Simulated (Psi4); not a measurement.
**doublet [F2]+ at 6 levels**

Wanted: a comparison of 6 runs (UHF/3-21G, UB3LYP/6-31G*, UBHLYP/cc-pVTZ, UPBE/cc-pVTZ, USVWN5/cc-pVTZ, UTPSS/cc-pVTZ) of doublet [F2]+. 

The calculation is run with Psi4 1.11.

4 further runs of the same task are left out: 4 that didn't finish.

**Experimental background.**

The values below, for gaseous F₂ in its electronic ground state, are compiled in reference works and serve as a guide rather than as fine tests. The bond dissociation energy is given as 37.8 kcal/mol at 298 K [1], 156 kJ/mol [3] and 1.66 eV [2]. The last exceeds the usual zero-kelvin value of 1.60 eV by about the zero-point energy. A static calculation without spin–orbit coupling gives a well deeper than the zero-kelvin dissociation energy by about 0.09 eV: some 0.06 eV is zero-point energy, and 0.03 eV comes from the spin–orbit lowering of the two separated atoms. The dissociation enthalpy at 298 K lies about 0.04 eV above the zero-kelvin value.

The equilibrium bond length is 1.4119 Å from Raman spectroscopy [4], also listed as 1.41 Å [2]. An old value of 1.435 Å [5] is too long. The rotational constant, 0.89 cm⁻¹ [9], agrees with the shorter distance; the longer one would give about 0.86 cm⁻¹.

For the stretching vibration, the harmonic constant is 916.6 cm⁻¹ [2], and this is the number to set beside a harmonic calculation. An older value of 892 cm⁻¹ [8] lies near the observed fundamental, which anharmonicity places some 20 cm⁻¹ below the harmonic constant.

The first ionisation energy is 15.686 eV [2] or, rounded, 15.7 eV [6]; an old value of 15.83 eV [7] is high against the usual 15.7 eV. The electron affinity is 2.96 eV [10], an older value slightly below the usual 3.0–3.1 eV. It is to be compared with a calculation in which the anion is relaxed to its own, much longer bond length. The polarizability volume is 1.3 Å³ [11], a rounded older value.

Sources

[1] a printed reference work, on bond dissociation energies of gaseous molecules
[2] a printed reference work, on atomic polarizabilities and spectroscopic constants of diatomic molecules
[3] a printed reference work, on preparation and properties of halogen fluorides
[4] a printed reference work, on bond lengths and angles of gas-phase inorganic molecules
[5] a printed reference work, on semiempirical orbital calculations compared with observed diatomic molecules
[6] a printed reference work, on Hartree-Fock wave functions of diatomic molecules
[7] a printed reference work, on ionisation energies of atoms and small molecules
[8] a printed reference work, on real-space finite-difference calculations of diatomic molecules
[9] a printed reference work, on rotational energy levels and spectroscopy of linear molecules
[10] a printed reference work, on molecular dipole moments, polarizabilities and electron affinities
[11] a printed reference work, on intermolecular forces, dipole moments and molecular polarizabilities

The runs below aren't set against these values.

**1. The system as given**

The species is [F2]+ (2 atoms), meant as a doublet with charge +1. As SMILES of the parent species, `FF`. The coordinates come from a PBE0-D4/def2-TZVP relaxation. That shape belongs to the parent species and isn't relaxed for this state.

Bond lengths: F1–F2 1.376 Å.

**2. The energy at UHF/3-21G (run 1)**

calc.py reads:

```python
import psi4

psi4.set_memory(1600000000)
psi4.set_num_threads(1)
psi4.core.set_output_file('psi4.out', False)

mol = psi4.geometry("""
1 2
F     -1.10341108     0.40137783    -0.55746921
F      1.10341108    -0.40137783     0.55746921
units bohr
symmetry c1
no_reorient
no_com
""")

psi4.set_options({
    'reference': 'uhf',
    'puream': True,
    'e_convergence': 1e-09,
    'd_convergence': 1e-08,
    'scf_type': 'pk',
    'maxiter': 100,
})

e_tot = psi4.energy('hf/3-21G')
print(f'hf/3-21G energy: {e_tot:.10f} Eh')
```

The run is started by

```console
$ python calc.py
```

psi4.out:

```text
[...]
  Running in c1 symmetry.
[...]
  Nuclear repulsion =   31.159450805153512
[...]
  Multiplicity = 2
[...]
  Nalpha       = 9
  Nbeta        = 8
[...]
    Number of basis functions: 18
[...]
   @UHF iter   1:  -196.96527875946461    4.97536e-02   2.92846e-02 DIIS/ADIIS
[...]
   @UHF iter  10:  -197.05293862488165   -1.98952e-13   3.68090e-09 DIIS
[...]
   @S^2 Observed:                7.567178502E-01
[...]
    Orbital Energies [Eh]
    ---------------------
    Alpha Occupied:
       1A    -26.926809     2A    -26.926010     3A     -2.338407
       4A     -2.028279     5A     -1.396430     6A     -1.340750
       7A     -1.263219     8A     -1.253296     9A     -1.193122
    Alpha Virtual:
      10A     -0.404739    11A      1.463807    12A      1.508432
      13A      1.749198    14A      1.755791    15A      1.791956
      16A      1.918913    17A      2.580807    18A      3.400463
    Beta Occupied:
[...]
  @UHF Final Energy:  -197.05293862488165
   => Energetics <=
    Nuclear Repulsion Energy =             31.1594508051535115
    One-Electron Energy =                -329.0237032116317550
    Two-Electron Energy =                 100.8113137815966383
    Total Energy =                       -197.0529386248816195
  UHF NO Occupations:
  HONO-2 :    7  A 1.9996871
  HONO-1 :    8  A 1.9970788
[...]
 Multipole Moments:
 ------------------------------------------------------------------------------------
     Multipole            Electronic (a.u.)      Nuclear  (a.u.)        Total (a.u.)
 ------------------------------------------------------------------------------------
 L = 1.  Multiply by 2.5417464519 to convert [e a0] to [Debye]
 Dipole X            :         -0.0000000            0.0000000           -0.0000000
 Dipole Y            :          0.0000000            0.0000000            0.0000000
 Dipole Z            :         -0.0000000            0.0000000           -0.0000000
 Magnitude           :                                                    0.0000000
[...]
```

On the terminal:

```text
hf/3-21G energy: -197.0529386249 Eh
```

Run time: 4.2 s. Hardware: 1 thread of Intel Xeon Platinum 8259CL at 2.50GHz (Skylake/Cascade Lake), shared host; peak memory 0.18 GiB.

**3. The energy at UB3LYP/6-31G(d) (Cartesian functions) (run 2)**

calc.inp reads:

```
memory 1.6 GB

molecule {
  1 2
  F     -0.583900     0.212400    -0.295000
  F      0.583900    -0.212400     0.295000
  symmetry c1
  no_reorient
  no_com
}

set reference uks
set puream false
set e_convergence 1e-09
set d_convergence 1e-08
set scf_type pk
set dft_radial_points 99
set dft_spherical_points 590
set maxiter 100

e_tot, wfn = energy("b3lyp/6-31G*", return_wfn=True)
oeprop(wfn, "WIBERG_LOWDIN_INDICES", "DIPOLE", "QUADRUPOLE", title="B3LYP")
print_variables()
```

The run is started by

```console
$ psi4 -i calc.inp -o calc.out -n 1
```

calc.out:

```text
[...]
  Running in c1 symmetry.
[...]
  Nuclear repulsion =   31.159450748216873
[...]
  Multiplicity = 2
[...]
  Nalpha       = 9
  Nbeta        = 8
[...]
    Number of basis functions: 30
[...]
   @UKS iter   1:  -198.86945467051876    3.54284e-01   1.42332e-02 ADIIS/DIIS
[...]
   @UKS iter   8:  -198.93092997351764   -6.42331e-12   9.09688e-09 DIIS
[...]
   @S^2 Observed:                7.522691860E-01
[...]
    Orbital Energies [Eh]
    ---------------------
    Alpha Occupied:
       1A    -25.377463     2A    -25.377379     3A     -1.880001
       4A     -1.610519     5A     -1.098790     6A     -1.076503
       7A     -1.027074     8A     -0.947996     9A     -0.894465
    Alpha Virtual:
      10A     -0.627517    11A      0.442513    12A      0.567230
      13A      0.588195    14A      0.620572    15A      0.791669
      16A      0.802392    17A      0.820926    18A      1.071885
      19A      1.096240    20A      1.189673    21A      1.219389
      22A      1.219458    23A      1.477880    24A      1.478435
      25A      1.610969    26A      1.996842    27A      2.025890
[...]
  @UKS Final Energy:  -198.93092997351764
   => Energetics <=
    Nuclear Repulsion Energy =             31.1594507482168730
    One-Electron Energy =                -331.1162694685305610
    Two-Electron Energy =                 117.3749154592123176
    DFT Exchange-Correlation Energy =     -16.3490267124162933
    Empirical Dispersion Energy =           0.0000000000000000
    VV10 Nonlocal Energy =                  0.0000000000000000
    Total Energy =                       -198.9309299735176353
[...]
 Multipole Moments:
 ------------------------------------------------------------------------------------
     Multipole            Electronic (a.u.)      Nuclear  (a.u.)        Total (a.u.)
 ------------------------------------------------------------------------------------
 L = 1.  Multiply by 2.5417464519 to convert [e a0] to [Debye]
 Dipole X            :          0.0000000            0.0000000            0.0000000
 Dipole Y            :         -0.0000000            0.0000000           -0.0000000
 Dipole Z            :          0.0000000            0.0000000            0.0000000
 Magnitude           :                                                    0.0000000
 L = 2.  Multiply by 1.3450342976 to convert [e a0^2] to [Debye ang]
 Quadrupole XX       :        -26.0211658           21.9152884           -4.1058774
 Quadrupole XY       :          7.2065042           -7.9719254           -0.7654212
[...]
```

It took 8.7 s on 1 thread of Intel Xeon Platinum 8259CL at 2.50GHz (Skylake/Cascade Lake), shared host; peak memory 0.29 GiB.

Run 3 isn't shown in full; the table further down has it.

**4. Energy and gradient at UPBE/cc-pVTZ (run 4)**

f2.json reads:

```json
{
 "schema_name": "qcschema_input",
 "schema_version": 1,
 "molecule": {
  "schema_name": "qcschema_molecule",
  "schema_version": 2,
  "symbols": ["F", "F"],
  "geometry": [-1.10341108, 0.40137783, -0.55746921, 1.10341108, -0.40137783, 0.55746921],
  "molecular_charge": 1,
  "molecular_multiplicity": 2,
  "fix_symmetry": "c1",
  "fix_com": true,
  "fix_orientation": true
 },
 "driver": "gradient",
 "model": {
  "method": "pbe",
  "basis": "cc-pVTZ"
 },
 "keywords": {
  "reference": "uks",
  "puream": true,
  "e_convergence": 1e-09,
  "d_convergence": 1e-08,
  "scf_type": "pk",
  "dft_radial_points": 99,
  "dft_spherical_points": 590,
  "maxiter": 100,
  "scf_properties": ["LOWDIN_CHARGES", "QUADRUPOLE", "DIPOLE"]
 }
}
```

The run is started by

```console
$ psi4 --qcschema f2.json -n 1 --memory 1600MB
```

stdout:

```text
[...]
  Running in c1 symmetry.
[...]
  Nuclear repulsion =   31.159450805153512
[...]
  Multiplicity = 2
[...]
  Nalpha       = 9
  Nbeta        = 8
[...]
    Number of basis functions: 60
[...]
   @UKS iter   1:  -198.79625007434984    4.18805e-01   6.90357e-03 DIIS/ADIIS
[...]
   @UKS iter   8:  -198.85205447982977   -3.41061e-12   2.67919e-09 DIIS
[...]
   @S^2 Observed:                7.513023521E-01
[...]
  @UKS Final Energy:  -198.85205447982977
   => Energetics <=
    Nuclear Repulsion Energy =             31.1594508051535115
    One-Electron Energy =                -331.3022578997395158
    Two-Electron Energy =                 121.3694122378420133
    DFT Exchange-Correlation Energy =     -20.0786596230857768
    Empirical Dispersion Energy =           0.0000000000000000
    VV10 Nonlocal Energy =                  0.0000000000000000
    Total Energy =                       -198.8520544798297749
[...]
 Multipole Moments:
 ------------------------------------------------------------------------------------
     Multipole            Electronic (a.u.)      Nuclear  (a.u.)        Total (a.u.)
 ------------------------------------------------------------------------------------
 L = 1.  Multiply by 2.5417464519 to convert [e a0] to [Debye]
 Dipole X            :         -0.0000000            0.0000000           -0.0000000
 Dipole Y            :          0.0000000            0.0000000            0.0000000
 Dipole Z            :         -0.0000000            0.0000000           -0.0000000
 Magnitude           :                                                    0.0000000
 L = 2.  Multiply by 1.3450342976 to convert [e a0^2] to [Debye ang]
 Quadrupole XX       :        -26.1129445           21.9152882           -4.1976563
 Quadrupole XY       :          7.3394544           -7.9719254           -0.6324710
[...]
  -Total Gradient:
     Atom            X                  Y                   Z
    ------   -----------------  -----------------  -----------------
       1       -0.037404797865     0.013606403698    -0.018897782970
       2        0.037404797865    -0.013606403698     0.018897782970
[...]
```

The result, in JSON:

```text
{
 "driver": "gradient",
 "model": {
  "method": "pbe",
  "basis": "cc-pVTZ"
 },
 "success": true,
 "return_result": [-0.03740479786518147, 0.013606403697545899, -0.01889778296953712, 0.03740479786525186, -0.013606403697533201, 0.018897782969530097],
 "properties": {
  "calcinfo_nbasis": 60,
  "calcinfo_nmo": 60,
  "calcinfo_nalpha": 9,
  "calcinfo_nbeta": 8,
  "calcinfo_natom": 2,
  "nuclear_repulsion_energy": 31.15945080515351,
  "return_energy": -198.85205447982977,
  "return_gradient": [-0.03740479786518147, 0.013606403697545899, -0.01889778296953712, 0.03740479786525186, -0.013606403697533201, 0.018897782969530097],
  "scf_one_electron_energy": -331.3022578997395,
  "scf_two_electron_energy": 121.36941223784201,
  "scf_xc_energy": -20.078659623085777,
  "scf_dipole_moment": [-2.5268088232888175e-08, 9.19153965439623e-09, -1.2766016743714914e-08],
  "scf_total_energy": -198.85205447982977,
  "scf_total_gradient": [-0.03740479786518147, 0.013606403697545899, -0.01889778296953712, 0.03740479786525186, -0.013606403697533201, 0.018897782969530097],
  "scf_iterations": 8
 }
}
```

It took 15 s on 1 thread of Intel Xeon Platinum 8259CL at 2.50GHz (Skylake/Cascade Lake), shared host; peak memory 0.44 GiB.

Run 5 isn't shown in full; the table further down has it.

**5. Energy and gradient at UTPSS/cc-pVTZ (run 6)**

calc.py reads:

```python
import psi4

psi4.set_memory(1600000000)
psi4.set_num_threads(1)
psi4.core.set_output_file('psi4.out', False)

molecule = psi4.geometry("""
1 2
F     -0.583900     0.212400    -0.295000
F      0.583900    -0.212400     0.295000
units angstrom
symmetry c1
no_reorient
no_com
""")

options = {'reference': 'uks', 'puream': True, 'e_convergence': 1e-09, 'd_convergence': 1e-08, 'scf_type': 'pk', 'dft_radial_points': 99, 'dft_spherical_points': 590, 'maxiter': 100}
psi4.set_options(options)

result, w = psi4.gradient('tpss/cc-pVTZ', molecule=molecule, return_wfn=True)
psi4.oeprop(w, 'WIBERG_LOWDIN_INDICES', 'MAYER_INDICES', 'DIPOLE', title='TPSS')
print('gradient / Eh bohr^-1')
print(result.np.round(6))
print(f'energy = {w.energy():.10f} Eh')
```

The run is started by

```console
$ python calc.py
```

psi4.out:

```text
[...]
  Running in c1 symmetry.
[...]
  Nuclear repulsion =   31.159450748216873
[...]
  Multiplicity = 2
[...]
  Nalpha       = 9
  Nbeta        = 8
[...]
    Number of basis functions: 60
[...]
   @UKS iter   1:  -198.99381347830303    4.01757e-01   6.79420e-03 ADIIS/DIIS
[...]
   @UKS iter   8:  -199.04871274497188   -6.59384e-12   4.03791e-09 DIIS
[...]
   @S^2 Observed:                7.517937454E-01
[...]
    Orbital Energies [Eh]
    ---------------------
    Alpha Occupied:
       1A    -25.065054     2A    -25.065047     3A     -1.785912
       4A     -1.528267     5A     -1.046777     6A     -1.000761
       7A     -0.949640     8A     -0.875060     9A     -0.819505
    Alpha Virtual:
      10A     -0.665162    11A      0.237069    12A      0.248510
      13A      0.261870    14A      0.375792    15A      0.395208
      16A      0.415412    17A      0.459933    18A      1.025522
      19A      1.085069    20A      1.111053    21A      1.285203
      22A      1.285603    23A      1.528549    24A      1.528873
      25A      1.567979    26A      2.002765    27A      2.032968
[...]
  @UKS Final Energy:  -199.04871274497188
   => Energetics <=
    Nuclear Repulsion Energy =             31.1594507482168730
    One-Electron Energy =                -331.3772290207707556
    Two-Electron Energy =                 121.4660289002076468
    DFT Exchange-Correlation Energy =     -20.2969633726256760
    Empirical Dispersion Energy =           0.0000000000000000
    VV10 Nonlocal Energy =                  0.0000000000000000
    Total Energy =                       -199.0487127449718798
[...]
  -Total Gradient:
     Atom            X                  Y                   Z
    ------   -----------------  -----------------  -----------------
       1       -0.037445952068     0.013621373898    -0.018918574859
       2        0.037445952068    -0.013621373898     0.018918574859
[...]
 Multipole Moments:
 ------------------------------------------------------------------------------------
     Multipole            Electronic (a.u.)      Nuclear  (a.u.)        Total (a.u.)
 ------------------------------------------------------------------------------------
 L = 1.  Multiply by 2.5417464519 to convert [e a0] to [Debye]
 Dipole X            :         -0.0000000            0.0000000           -0.0000000
 Dipole Y            :          0.0000000            0.0000000            0.0000000
 Dipole Z            :         -0.0000000            0.0000000           -0.0000000
 Magnitude           :                                                    0.0000000
[...]
```

The script printed:

```text
gradient / Eh bohr^-1
[[-0.037446  0.013621 -0.018919]
 [ 0.037446 -0.013621  0.018919]]
energy = -199.0487127450 Eh
```

Run time: 26 s. Hardware: 1 thread of Intel Xeon Platinum 8259CL at 2.50GHz (Skylake/Cascade Lake), shared host; peak memory 0.7 GiB.

**6. The series**

```csv
run,level,Cartesian functions,integration grid,energy (Eh),HOMO energy (eV),LUMO energy (eV),⟨S²⟩,wall time
1,UHF/3-21G,no,–,-197.052939,-29.14,-14.92,0.757,4.2 s
2,UB3LYP/6-31G* (Cartesian functions),yes,99 radial × 590 angular,-198.930930,-23.82,-20.31,0.752,8.7 s
3,UBHLYP/cc-pVTZ,no,99 radial × 590 angular,-198.909060,-26.97,-18.41,0.757,14 s
4,UPBE/cc-pVTZ,no,99 radial × 590 angular,-198.852054,-21.64,-21.32,0.751,15 s
5,USVWN5/cc-pVTZ,no,99 radial × 590 angular,-197.758868,-21.73,–,0.751,11 s
6,UTPSS/cc-pVTZ,no,99 radial × 590 angular,-199.048713,-21.99,-21.15,0.752,26 s
```

**7. What came out**

```
                                 quantity          value
                      run 6: total energy  -199.04871 Eh
run 6: HOMO energy (highest over α and β)      -21.99 eV
 run 6: LUMO energy (lowest over α and β)      -21.15 eV
                              run 6: ⟨S²⟩          0.752
          run 6: largest force on an atom     2.268 eV/Å
```

Totals of different functionals can't be ranked against each other. All runs together took 79 s, the longest 26 s.
